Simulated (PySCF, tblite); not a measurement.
# C₄H₁₀: changes of charge, part 2 of 2

tblite 0.8.0 and PySCF 2.14.0. Atoms count from 0. The steps go on from the part before.

## 10. Geometry optimisation at PBE0-D3(BJ)/def2-SVP

This step treats C₄H₁₀+ (doublet).

Job settings and geometry (Å):

```
{"job": {"xc": "PBE0", "basis": "def2-SVP", "d3": "d3bj", "grid": 1, "kind": "geom"}, "charge": 1, "multiplicity": 2}
C     -0.029277     1.419578    -0.557868
C      0.020226     0.059910     0.090756
C      1.280924    -0.735251    -0.133525
C     -1.266775    -0.724581     0.081252
H      0.787653     2.068080    -0.236380
H      0.109406     1.314592    -1.640733
H     -0.979422     1.921015    -0.389558
H      0.113304     0.330439     1.179401
H      2.167006    -0.105168    -0.151990
H      1.218832    -1.257533    -1.095979
H      1.412650    -1.529032     0.603933
H     -1.150190    -1.710843     0.524140
H     -2.083735    -0.196483     0.576350
H     -1.608274    -0.856460    -0.952588
```

Output:

```text
step   0  E = -157.75818443  max force = 0.072195
step   1  E = -157.76554693  max force = 0.007659
step   2  E = -157.76575776  max force = 0.000584
step   3  E = -157.76579033  max force = 0.000595
step   4  E = -157.76586530  max force = 0.001467
step   5  E = -157.76599014  max force = 0.001575
step   6  E = -157.76455972  max force = 0.017314
step   7  E = -157.76612784  max force = 0.007553
step   8  E = -157.76627323  max force = 0.005213
step   9  E = -157.76662892  max force = 0.006824
step  10  E = -157.74967545  max force = 0.036702
step  11  E = -157.76339594  max force = 0.019713
step  12  E = -157.76670166  max force = 0.013953
step  13  E = -157.76758347  max force = 0.007176
step  14  E = -157.76806796  max force = 0.005139
step  15  E = -157.76853985  max force = 0.002705
step  16  E = -157.76861171  max force = 0.002017
step  17  E = -157.76864883  max force = 0.001396
step  18  E = -157.76866896  max force = 0.000382
step  19  E = -157.76868250  max force = 0.000230
optimisation converged
```

Wall time 3.3 min (1 thread of Arm Neoverse N1, shared host); peak memory 0.45 GiB.

The steps of the relaxation: (the energy doesn't fall at every step)

```
step  energy from step 0 (eV)  largest force component (eV/Å)
   0                   0.0000                          3.7124
   1                  -0.2003                          0.3938
   2                  -0.2061                          0.0300
   3                  -0.2070                          0.0306
   4                  -0.2090                          0.0754
   5                  -0.2124                          0.0810
   6                  -0.1735                          0.8903
   7                  -0.2162                          0.3884
   8                  -0.2201                          0.2681
   9                  -0.2298                          0.3509
  10                   0.2315                          1.8873
  11                  -0.1418                          1.0137
  12                  -0.2318                          0.7175
  13                  -0.2558                          0.3690
  14                  -0.2689                          0.2643
  15                  -0.2818                          0.1391
  16                  -0.2837                          0.1037
  17                  -0.2848                          0.0718
  18                  -0.2853                          0.0196
  19                  -0.2857                          0.0118
```

Distances of close pairs at the start and the end, largest changes first:

```
  bond  before (Å)  after (Å)  change (Å)
 C1–C3       1.507      1.612      +0.105
 C1–H7       1.126      1.161      +0.035
 C1–C2       1.507      1.481      -0.026
 C0–C1       1.507      1.482      -0.026
C3–H13       1.097      1.117      +0.020
 C2–H8       1.087      1.107      +0.020
 C0–H4       1.091      1.107      +0.015
 C0–H5       1.097      1.107      +0.010
```

The final coordinates are the input of the step that follows.

```
                         at the end point                value
rotational constants (GHz, main isotopes)  7.841, 7.480, 4.282
                                     ⟨S²⟩                0.753
```

## 11. Harmonic vibrations (C₄H₁₀+ (doublet)): PBE0-D3(BJ)/def2-SVP

Job settings and geometry (Å):

```
{"job": {"xc": "PBE0", "basis": "def2-SVP", "d3": "d3bj", "grid": 2, "kind": "hessian"}, "charge": 1, "multiplicity": 2}
C     -0.008392     1.311704    -0.851603
C      0.129117     0.109578     0.003588
C      1.178139    -0.888747    -0.308815
C     -1.246138    -0.487238     0.595722
H      0.952412     1.859149    -0.890754
H     -0.201194     1.015270    -1.900519
H     -0.796165     1.998357    -0.517252
H      0.166166     0.406871     1.124998
H      2.174363    -0.406481    -0.283585
H      1.072488    -1.247781    -1.349972
H      1.183869    -1.745035     0.377451
H     -1.084718    -1.284014     1.330931
H     -1.934221     0.289097     0.950778
H     -1.605094    -0.913162    -0.372211
```

Output:

```text
coarse grid: 10544 points
cycle   1  E = -157.7189644600  dE =  3.967e-01  |g| = 2.129e-01  |ddm| = 2.370e+00
cycle   2  E = -157.7180937382  dE =  8.707e-04  |g| = 2.263e-01  |ddm| = 5.015e-01
cycle   3  E = -157.7440508166  dE = -2.596e-02  |g| = 2.929e-02  |ddm| = 2.280e-01
cycle   4  E = -157.7444351123  dE = -3.843e-04  |g| = 1.165e-02  |ddm| = 3.641e-02
cycle   5  E = -157.7445169357  dE = -8.182e-05  |g| = 3.312e-03  |ddm| = 1.369e-02
cycle   6  E = -157.7445252393  dE = -8.304e-06  |g| = 6.845e-04  |ddm| = 5.001e-03
final grid: 98552 points
cycle   7  E = -157.7686615854  dE = -2.408e-05  |g| = 4.491e-03  |ddm| = 1.686e-02
cycle   8  E = -157.7686611008  dE =  4.845e-07  |g| = 4.631e-03  |ddm| = 8.299e-03
cycle   9  E = -157.7686724731  dE = -1.137e-05  |g| = 2.256e-04  |ddm| = 4.216e-03
cycle  10  E = -157.7686724962  dE = -2.314e-08  |g| = 1.009e-04  |ddm| = 3.085e-04
cycle  11  E = -157.7686725023  dE = -6.080e-09  |g| = 2.647e-05  |ddm| = 1.148e-04
cycle  12  E = -157.7686725030  dE = -6.411e-10  |g| = 9.026e-06  |ddm| = 5.273e-05
cycle  13  E = -157.7686725031  dE = -1.037e-10  |g| = 2.813e-06  |ddm| = 2.061e-05
cycle  14  E = -157.7686725031  dE = -1.148e-11  |g| = 1.008e-06  |ddm| = 6.756e-06
converged SCF energy = -157.7686725031

mode    cm-1
  1     110.6
  2     182.5
  3     217.4
  4     324.5
  5     363.5
  6     386.9
  7     521.0
  8     789.0
  9     844.5
 10     867.7
 11     874.5
 12     929.8
 13     932.8
 14     964.8
 15    1015.1
 16    1190.6
 17    1272.3
 18    1277.0
 19    1296.0
 20    1346.4
 21    1362.8
 22    1370.8
 23    1414.2
 24    1431.9
 25    1445.5
 26    1470.6
 27    2541.0
 28    2926.5
 29    3008.7
 30    3029.4
 31    3078.1
 32    3087.0
 33    3167.4
 34    3189.7
 35    3191.5
 36    3247.1
ZPE 326.995  H(298)-E 346.499  G(298)-E 250.530 kJ/mol  S 321.88 J/(mol K)
```

Run time: 11 min. Hardware: 1 thread of Arm Neoverse N1, shared host; peak memory 1.8 GiB.

Zero-point energy 327.00 kJ/mol (xTB gave 322.83).

## 12. Single point (C4H10): wB97X-D3(BJ)/ma-def2-TZVP

Geometry: PBE0-D3(BJ)/def2-SVP, that of another charge or spin state.

Settings changed since step 11:

```diff
@@ -1,2 +1,2 @@
-{"job": {"xc": "PBE0", "basis": "def2-SVP", "d3": "d3bj", "grid": 2, "kind": "hessian"}, "charge": 1, "multiplicity": 2}
+{"job": {"kind": "sp", "xc": "wB97X", "basis": "ma-def2-TZVP", "d3": "d3bj", "grid": 2}, "charge": 0, "multiplicity": 1}
 C     -0.008392     1.311704    -0.851603
```

Output:

```text
coarse grid: 10544 points
cycle   1  E = -158.5635008949  dE =  2.949e-01  |g| = 2.000e-01  |ddm| = 2.329e+00
cycle   2  E = -158.5736080428  dE = -1.011e-02  |g| = 9.483e-02  |ddm| = 2.592e-01
cycle   3  E = -158.5756887985  dE = -2.081e-03  |g| = 2.924e-02  |ddm| = 8.099e-02
cycle   4  E = -158.5759242067  dE = -2.354e-04  |g| = 5.483e-03  |ddm| = 3.953e-02
cycle   5  E = -158.5759313487  dE = -7.142e-06  |g| = 1.933e-03  |ddm| = 6.881e-03
final grid: 98552 points
cycle   6  E = -158.5623537939  dE = -4.431e-05  |g| = 3.135e-03  |ddm| = 4.758e-02
cycle   7  E = -158.5623550719  dE = -1.278e-06  |g| = 2.337e-03  |ddm| = 7.184e-03
cycle   8  E = -158.5623563687  dE = -1.297e-06  |g| = 2.561e-04  |ddm| = 1.876e-03
cycle   9  E = -158.5623563895  dE = -2.076e-08  |g| = 1.196e-04  |ddm| = 8.300e-04
cycle  10  E = -158.5623563931  dE = -3.603e-09  |g| = 1.785e-05  |ddm| = 1.472e-04
converged SCF energy = -158.5623563931
```

Wall time 16 s (1 thread of Arm Neoverse N1, shared host); peak memory 0.68 GiB.

## 13. Single point (C4H10+ (doublet)): wB97X-D3(BJ)/ma-def2-TZVP

Geometry: PBE0-D3(BJ)/def2-SVP.

Settings changed since step 12:

```diff
@@ -1,2 +1,2 @@
-{"job": {"kind": "sp", "xc": "wB97X", "basis": "ma-def2-TZVP", "d3": "d3bj", "grid": 2}, "charge": 0, "multiplicity": 1}
+{"job": {"kind": "sp", "xc": "wB97X", "basis": "ma-def2-TZVP", "d3": "d3bj", "grid": 2}, "charge": 1, "multiplicity": 2}
 C     -0.008392     1.311704    -0.851603
```

Output:

```text
final grid: 98552 points
cycle   1  E = -158.2013524910  dE = -2.404e-02  |g| = 2.070e-01  |ddm| = 4.037e-01
cycle   2  E = -158.2094118138  dE = -8.059e-03  |g| = 1.654e-01  |ddm| = 2.347e-01
cycle   3  E = -158.2225871033  dE = -1.318e-02  |g| = 7.710e-03  |ddm| = 1.030e-01
cycle   4  E = -158.2226688264  dE = -8.172e-05  |g| = 4.446e-03  |ddm| = 1.465e-02
cycle   5  E = -158.2227023206  dE = -3.349e-05  |g| = 1.584e-03  |ddm| = 9.345e-03
cycle   6  E = -158.2227098311  dE = -7.511e-06  |g| = 7.177e-04  |ddm| = 3.612e-03
cycle   7  E = -158.2227115843  dE = -1.753e-06  |g| = 3.535e-04  |ddm| = 1.730e-03
cycle   8  E = -158.2227120427  dE = -4.585e-07  |g| = 1.692e-04  |ddm| = 1.006e-03
cycle   9  E = -158.2227121579  dE = -1.151e-07  |g| = 8.838e-05  |ddm| = 4.466e-04
cycle  10  E = -158.2227121968  dE = -3.894e-08  |g| = 2.432e-05  |ddm| = 3.671e-04
cycle  11  E = -158.2227121996  dE = -2.770e-09  |g| = 8.576e-06  |ddm| = 9.999e-05
converged SCF energy = -158.2227121996
```

Wall time 37 s (1 thread of Arm Neoverse N1, shared host); peak memory 0.78 GiB.

## 14. Single point (C4H10): wB97X-D3(BJ)/ma-def2-TZVP in acetonitrile

Geometry: PBE0-D3(BJ)/def2-SVP.

Job settings and geometry (Å):

```
{"job": {"kind": "sp", "xc": "wB97X", "basis": "ma-def2-TZVP", "d3": "d3bj", "grid": 2, "solvent": "acetonitrile"}, "charge": 0, "multiplicity": 1}
C     -0.035212     1.394604    -0.556380
C      0.032523     0.095783     0.239975
C      1.262696    -0.720545    -0.142028
C     -1.244603    -0.720357     0.072314
H      0.873078     2.001532    -0.416456
H     -0.133773     1.187489    -1.635368
H     -0.899221     2.007920    -0.256011
H      0.123828     0.361362     1.309445
H      2.191096    -0.150588     0.019418
H      1.228182    -1.004384    -1.207457
H      1.330896    -1.648758     0.446690
H     -1.217896    -1.640581     0.676663
H     -2.133832    -0.145080     0.374352
H     -1.383390    -1.018092    -0.980742
```

Output:

```text
final grid: 98552 points
cycle   1  E = -158.6132597431  dE = -4.033e-05  |g| = 3.366e-03  |ddm| = 5.875e-02
cycle   2  E = -158.6132633005  dE = -3.557e-06  |g| = 1.709e-03  |ddm| = 1.749e-02
cycle   3  E = -158.6132641066  dE = -8.061e-07  |g| = 5.005e-04  |ddm| = 4.039e-03
cycle   4  E = -158.6132642262  dE = -1.196e-07  |g| = 5.344e-05  |ddm| = 3.750e-03
cycle   5  E = -158.6132642280  dE = -1.818e-09  |g| = 1.738e-05  |ddm| = 4.374e-04
converged SCF energy = -158.6132642280
```

It took 14 s on 1 thread of Arm Neoverse N1, shared host; peak memory 0.77 GiB.

## 15. Single point (C₄H₁₀+ (doublet)): wB97X-D3(BJ)/ma-def2-TZVP in acetonitrile

Geometry: PBE0-D3(BJ)/def2-SVP.

Job settings and geometry (Å):

```
{"job": {"kind": "sp", "xc": "wB97X", "basis": "ma-def2-TZVP", "d3": "d3bj", "grid": 2, "solvent": "acetonitrile"}, "charge": 1, "multiplicity": 2}
C     -0.008392     1.311704    -0.851603
C      0.129117     0.109578     0.003588
C      1.178139    -0.888747    -0.308815
C     -1.246138    -0.487238     0.595722
H      0.952412     1.859149    -0.890754
H     -0.201194     1.015270    -1.900519
H     -0.796165     1.998357    -0.517252
H      0.166166     0.406871     1.124998
H      2.174363    -0.406481    -0.283585
H      1.072488    -1.247781    -1.349972
H      1.183869    -1.745035     0.377451
H     -1.084718    -1.284014     1.330931
H     -1.934221     0.289097     0.950778
H     -1.605094    -0.913162    -0.372211
```

Output:

```text
final grid: 98552 points
cycle   1  E = -158.3175129353  dE = -8.971e-04  |g| = 1.233e-02  |ddm| = 1.456e-01
cycle   2  E = -158.3176033005  dE = -9.037e-05  |g| = 8.025e-03  |ddm| = 3.975e-02
cycle   3  E = -158.3176397911  dE = -3.649e-05  |g| = 1.871e-03  |ddm| = 7.582e-03
cycle   4  E = -158.3176473118  dE = -7.521e-06  |g| = 6.611e-04  |ddm| = 7.240e-03
cycle   5  E = -158.3176486848  dE = -1.373e-06  |g| = 3.437e-04  |ddm| = 1.627e-03
cycle   6  E = -158.3176491073  dE = -4.225e-07  |g| = 1.522e-04  |ddm| = 9.638e-04
cycle   7  E = -158.3176492003  dE = -9.301e-08  |g| = 5.873e-05  |ddm| = 4.902e-04
cycle   8  E = -158.3176492155  dE = -1.518e-08  |g| = 2.853e-05  |ddm| = 1.931e-04
cycle   9  E = -158.3176492187  dE = -3.219e-09  |g| = 1.417e-05  |ddm| = 8.506e-05
converged SCF energy = -158.3176492187
```

It took 33 s on 1 thread of Arm Neoverse N1, shared host; peak memory 0.76 GiB.

## 16. Changes of charge: wB97X-D3(BJ)/ma-def2-TZVP

This step combines the energies above: geometries from PBE0-D3(BJ)/def2-SVP, zero-point and thermal terms from PBE0-D3(BJ)/def2-SVP.

Job settings and geometry (Å):

```
{"job": {"kind": "rx", "dirs": [1], "geom": {"xc": "PBE0", "basis": "def2-SVP", "d3": "d3bj", "grid": 1}, "hess": 1, "level": {"xc": "wB97X", "basis": "ma-def2-TZVP", "d3": "d3bj", "solvents": ["acetonitrile"]}}, "charge": 0, "multiplicity": 1}
C     -0.035212     1.394604    -0.556380
C      0.032523     0.095783     0.239975
C      1.262696    -0.720545    -0.142028
C     -1.244603    -0.720357     0.072314
H      0.873078     2.001532    -0.416456
H     -0.133773     1.187489    -1.635368
H     -0.899221     2.007920    -0.256011
H      0.123828     0.361362     1.309445
H      2.191096    -0.150588     0.019418
H      1.228182    -1.004384    -1.207457
H      1.330896    -1.648758     0.446690
H     -1.217896    -1.640581     0.676663
H     -2.133832    -0.145080     0.374352
H     -1.383390    -1.018092    -0.980742
```

Output (the driver's rows laid out field by field):

```text
ionisation and electron attachment, wB97X-D3(BJ)/ma-def2-TZVP // PBE0-D3(BJ)/def2-SVP

row 1
  change                  oxidation
  charge                  1
  multiplicity            2
  vertical_ev             11.4941
  vertical_s2             0.754
  formula                 C4H10
  kept                    yes
  pieces                  1
  point_group             C1
  adiabatic_electronic_ev 10.5969
  adiabatic_ev            10.403
  free_energy_ev          10.3331
  s2                      0.753
  bonds_moved             1 3 1.525 1.612; 1 7 1.106 1.161; 1 2 1.525 1.481; 0 1 1.525 1.482
  spin_on                 1 C 0.357; 3 C 0.255; 7 H 0.18; 13 H 0.087
  charge_moved            7 H 0.18; 1 C 0.14; 13 H 0.116
  vertical_back_ev        9.2422
  relaxation_parent_ev    1.3547
  relaxation_ion_ev       0.8972
  reorganisation_ev       2.2519
  solution                solvent acetonitrile, absolute_potential_v 7.7803, solvation_parent_kj -2.95, solvation_ion_kj -249.26
```

Wall time 24 min (1 thread of Arm Neoverse N1, shared host); peak memory 0.76 GiB.

Energy taken up on oxidation, or given off on reduction (eV; adiabatic with zero-point energy):

```
                    change  product  vertical  adiabatic  free energy  reorganisation  ⟨S²⟩
oxidation (multiplicity 2)    C4H10     11.49      10.40        10.33            2.25  0.75
```

On oxidation to multiplicity 2 charge changes most on H7 (+0.18 e), C1 (+0.14 e), H13 (+0.12 e); the spin sits on C1 (0.36), C3 (0.26), H7 (0.18); the bond C1–C3 goes from 1.525 to 1.612 Å; the absolute potential is 7.78 V in acetonitrile.

## 17. Results

This closing draws on all 2 parts.

| quantity | value |
| --- | --- |
| strongest single infrared mode (GFN2-xTB) | 3034 cm⁻¹, 138 km/mol |
| zero-point energy (GFN2-xTB) | 81.9 kcal/mol |
| point group | C3v |
| rotational constants (main isotopes) | 7.81, 7.81, 4.53 GHz |
| ionisation energy (wB97X-D3(BJ)/ma-def2-TZVP) | vertical 11.49 eV, adiabatic 10.40 eV |

What this shows: All 36 modes are real, so the xTB geometry is a minimum. GFN2-xTB is a fitted tight-binding method: band positions and strengths are rough. Its intensities can rank the bands wrongly. Over 3 steps the energy fell by 0.040 eV; of the close pairs, C3–H13 changed most, 1.088 to 1.103 Å (PBE0/def2-SVP). At wB97X-D3(BJ)/ma-def2-TZVP, relaxation with the zero-point term after oxidation moves the energy taken up from 11.49 eV (vertical) to 10.40 eV (adiabatic, with zero-point energy).
